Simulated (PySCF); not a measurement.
**SiHF₃: electronic structure in real space**

For SiHF₃, the scripts below analyse its density (charges, bond critical points, surface potential), see where an electron leaves and enters and measure its response to a uniform field.

Computed with PySCF 2.14.0. Level: levels as typed in each script, gas phase, geometry from GFN2-xTB.

## Step 1: The starting structure

5 atoms, charge 0, spin multiplicity 1.

Bond lengths: F1–Si2 1.580 Å, Si2–F3 1.580 Å, Si2–F4 1.580 Å, Si2–H5 1.428 Å. Angles: F1–Si2–F3 105.4°, F1–Si2–F4 105.4°, F1–Si2–H5 113.3°, F3–Si2–F4 105.4°, F3–Si2–H5 113.3°, F4–Si2–H5 113.3°.

Geometry (Å):

```xyz
5
charge 0, multiplicity 1
F    -1.3966   -0.3952   -0.2571
Si    0.0000    0.0000    0.3676
F     1.0406   -1.0118   -0.2571
F     0.3560    1.4071   -0.2571
H     0.0001    0.0000    1.7954
```

## Step 2: Density, bond paths and surface potential (wB97X/def2-tzvp)

File input.py:

```python
import numpy as np
from pyscf import gto, scf, dft
from pyscf.scf import atom_ks, atom_hf
from scipy.linalg import block_diag

def solve(mol, dm0=None, hcore=None):
    mf = (dft.UKS if mol.spin else dft.RKS)(mol, xc='wb97x')
    mf.grids.level = 3
    mf = mf.density_fit(auxbasis='def2-universal-jkfit')
    mf.conv_tol, mf.max_cycle = 1e-8, 80
    if hcore is not None:
        mf.get_hcore = lambda *args: hcore
    mf.kernel(dm0)
    if not mf.converged:
        mf = mf.newton().run(mf.mo_coeff, mf.mo_occ, max_cycle=30)
    assert mf.converged, 'SCF not converged'
    return mf

mol = gto.M(atom='''
F     -1.39659    -0.39524    -0.25710
Si    -0.00002     0.00000     0.36760
F      1.04061    -1.01184    -0.25710
F      0.35601     1.40709    -0.25710
H      0.00009    -0.00001     1.79541
''', basis='def2-tzvp', charge=0, spin=0, verbose=4)
mf = solve(mol)
mf.analyze()
# spherically averaged free atoms, for the promolecule
atm = atom_ks.get_atm_nrks(mol, xc='wb97x')
pro = block_diag(*[(atm[a[0]][2] * atm[a[0]][3]) @ atm[a[0]][2].T for a in mol._atom])
np.savez('result.npz', e=mf.e_tot, c=mf.mo_coeff, occ=mf.mo_occ, eps=mf.mo_energy, pro=pro, dip=mf.dip_moment(verbose=0), s2=mf.spin_square()[0])
```

The run is started by

```sh
OMP_NUM_THREADS=1 python input.py
```

## Step 4: Removing and adding an electron (wB97X/def2-tzvp)

input.py, as its differences from that of step 2:

```diff
@@ -26,3 +26,12 @@
 mf = solve(mol)
-mf.analyze()
+out = dict(e0=mf.e_tot, dm0=mf.make_rdm1(), c=mf.mo_coeff, occ=mf.mo_occ, eps=mf.mo_energy)
+for name, dq, spin in [('cation', 1, 1)]:
+    ion = mol.copy().set(charge=mol.charge + dq, spin=spin).build()
+    mi = solve(ion)
+    if spin and dq > 0 and mol.nao < 130:
+        c, _, stable, _ = mi.stability(return_status=True)
+        if not stable:
+            mi = solve(ion, mi.make_rdm1(c, mi.mo_occ))
+    print(name, 'vertical energy change / eV', (mi.e_tot - mf.e_tot) * 27.211386)
+    out.update({'e_' + name: mi.e_tot, 'dm_' + name: mi.make_rdm1(), 's2_' + name: mi.spin_square()[0], 'eps_' + name: mi.mo_energy, 'occ_' + name: mi.mo_occ})
 # spherically averaged free atoms, for the promolecule
@@ -30,2 +39,2 @@
 pro = block_diag(*[(atm[a[0]][2] * atm[a[0]][3]) @ atm[a[0]][2].T for a in mol._atom])
-np.savez('result.npz', e=mf.e_tot, c=mf.mo_coeff, occ=mf.mo_occ, eps=mf.mo_energy, pro=pro, dip=mf.dip_moment(verbose=0), s2=mf.spin_square()[0])
+np.savez('result.npz', pro=pro, **out)
```

## Step 6: Response to an electric field (wB97X/def2-tzvp)

File input.py:

```python
import numpy as np
from pyscf import gto, scf, dft
from pyscf.scf import atom_ks, atom_hf
from scipy.linalg import block_diag

def solve(mol, dm0=None, hcore=None):
    mf = (dft.UKS if mol.spin else dft.RKS)(mol, xc='wb97x')
    mf.grids.level = 3
    mf = mf.density_fit(auxbasis='def2-universal-jkfit')
    mf.conv_tol, mf.max_cycle = 1e-8, 80
    if hcore is not None:
        mf.get_hcore = lambda *args: hcore
    mf.kernel(dm0)
    if not mf.converged:
        mf = mf.newton().run(mf.mo_coeff, mf.mo_occ, max_cycle=30)
    assert mf.converged, 'SCF not converged'
    return mf

mol = gto.M(atom='''
F     -1.39659    -0.39524    -0.25710
Si    -0.00002     0.00000     0.36760
F      1.04061    -1.01184    -0.25710
F      0.35601     1.40709    -0.25710
H      0.00009    -0.00001     1.79541
''', basis='def2-tzvp', charge=0, spin=0, verbose=4)
field = np.array([0.004, 0.0, 0.0])  # atomic units
mol.set_common_orig(mol.atom_charges() @ mol.atom_coords() / mol.atom_charges().sum())
mf = solve(mol)
out = dict(dm0=mf.make_rdm1(), d0=mf.dip_moment(unit='AU'), e0=mf.e_tot)
for name, sign in (('p', 1), ('m', -1)):
    h = mf.get_hcore() + sign * np.einsum('x,xij->ij', field, mol.intor('int1e_r'))
    mi = solve(mol, mf.make_rdm1(), h)
    out.update({'dm' + name: mi.make_rdm1(), 'd' + name: mi.dip_moment(unit='AU'), 'e' + name: mi.e_tot})
# spherically averaged free atoms, for the promolecule
atm = atom_ks.get_atm_nrks(mol, xc='wb97x')
pro = block_diag(*[(atm[a[0]][2] * atm[a[0]][3]) @ atm[a[0]][2].T for a in mol._atom])
np.savez('result.npz', pro=pro, **out)
```

(Steps that only read results are left out.)

What does the calculation give? Wanted: dipole moment; HOMO, LUMO; vertical ionisation energy; polarisability along the field.

As calculated:

```
                                        quantity            value
                 dipole moment (wB97X/def2-tzvp)           1.89 D
                    HOMO, LUMO (wB97X/def2-tzvp)  -14.12, 2.90 eV
    vertical ionisation energy (wB97X/def2-tzvp)         14.69 eV
polarisability along the field (wB97X/def2-tzvp)       21.1 bohr³
```

In words: At wB97X/def2-tzvp: The highest Hirshfeld charge is on Si2 (+0.61 e), the lowest on F1, F3 and F4 (−0.19 e). A measured dipole moment of F3HSi is 1.27 D (a printed reference work, data compilation); the calculated 1.89 D misses it by +0.61 D. So large a miss can be the level of theory's own, or it may mean another phase, state or a wrong row. The geometry is from GFN2-xTB, and vibration is left out. The ionisation energy from two SCF runs, 14.69 eV, lies 0.6 eV above −ε(HOMO) = 14.12 eV of the same level, wB97X/def2-tzvp. All values hold at the given geometry, in the gas phase.

**Sources of the measured values.**

From a printed reference work, data compilation, for the gas of F3HSi: dipole moment 1.27 D.

Run times: 3 timed runs behind this (inputs of 5 atoms) took 9.6 to 24 s of wall time each, on one thread of Intel Xeon Platinum 8259CL (Skylake/Cascade Lake). The hosts were shared, so the times are rough.
